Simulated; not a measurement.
**SnTe: one run, from forces to fields**

Aim: for SnTe, a database structure at a slightly changed volume, find gap or metal, charges, bonding, and the stress on the cell. The atoms and the cell stay fixed.

Program: an electronic-structure code. Level of theory: DFT, PBEsol, no spin polarisation, plane waves, PAW. These are calculated values, not measurements.

### Step 1. The system as given

It takes space group Fm-3m (No. 225, cubic). Conventional cell: a = 6.329 Å, b = 6.329 Å, c = 6.329 Å, α = 90.00°, β = 90.00°, γ = 90.00°. Around Te (site symmetry m-3m) lie 6 Sn at 3.16 Å. Sn (site symmetry m-3m) is surrounded by 6 Te at 3.16 Å.

Its coordinates follow in the input file.

The run starts from a saved solution of this cell (checkpoint.read), perhaps found on another mesh.

### Step 2. Self-consistent run

Input file input.yaml:

```yaml
crystal:
  lattice:
    - [0.0, 3.164532, 3.164532]
    - [3.164532, 0.0, 3.164532]
    - [3.164532, 3.164532, 0.0]
  atoms:
    - { symbol: Te, position: [0.5, 0.5, 0.5] }
    - { symbol: Sn, position: [0.0, 0.0, 0.0] }
  symmetry: { tolerance: 0.0003 }
kpoints:
  mp_grid: { grid: [7, 7, 7], shift: [0, 0, 0] }
  band_path:
    path:
      - [0.0, 0.0, 0.0]
      - [0.5, 0.0, 0.5]
      - [0.625, 0.25, 0.625]
      - [0.375, 0.375, 0.75]
      - [0.0, 0.0, 0.0]
      - [0.5, 0.5, 0.5]
      - [0.5, 0.25, 0.75]
      - [0.5, 0.0, 0.5]
    npoints: 8
magnetization:
  spin_polarized: false
scf:
  occupations: { method: fermi_dirac, width: 0.0283 }
  lower_state_search: "off"
  max_iter: 200
hamiltonian:
  pseudopotentials: { kind: paw }
  xc: pbesol
basis:
  ecutwfc: 420
  fft_grid_basis: typed
output:
  forces: true
  stress: true
  eigenvalues: true
  bader: true
  populations: true
  elf: true
  write_potential: true
  volumetric_format: npy
  dos:
    e_range: [-12, 8]
    de: 0.05
    projected: { site_lists: { Sn: [Sn], Te: [Te] } }
checkpoint:
  read: saved_state
```

**Question.** What will these runs give? Wanted: largest force; pressure; gap; Bader charges.

**Answer**, as computed:

```
                                      quantity                 value
                                 largest force            0.000 eV/Å
                                      pressure              -0.9 GPa
formation energy (elements from separate runs)         -0.28 eV/atom
                           gap (mesh and path)       0.10 eV, direct
                                 Bader charges  Te -0.61, Sn +0.61 e
```

**Reading.** There is a gap of 0.10 eV, direct at the points sampled; within 0.7 eV of the edges the states project mainly on Te p (51 %), Sn p (22 %) and Sn s (21 %) below and Sn p (73 %) and Te p (14 %) above. The run has no spin-orbit coupling, which matters for the gap with elements this heavy. By Bader's partition Sn gives up most (+0.61 e) and Te takes most (-0.61 e). At -0.9 GPa the cell is stretched and would shrink. Against the elements' reference phases (Te trigonal tellurium, beta-Sn (white tin); separate runs with the same functional) the formation energy is -0.28 eV per atom, a bound cell by that test.

Against the measured gap of SnTe, 0.18 eV (direct; 300 K; a printed reference work, textbook), the calculated 0.10 eV is off by -43.3 %. The calculation is for zero temperature, without spin-orbit coupling, at a pressure of -0.9 GPa, and reads a Kohn-Sham gap on the points sampled.

Keep in mind: the mesh misses a band edge that the path finds.

**Sources of the measured values.**

A printed reference work, textbook reports, for a bulk crystal of SnTe at 300 K: band gap 0.18 eV (direct).

The run behind this (2 atoms in its input) took 11 s of wall time on one thread (processor not recorded). The program was a development build.
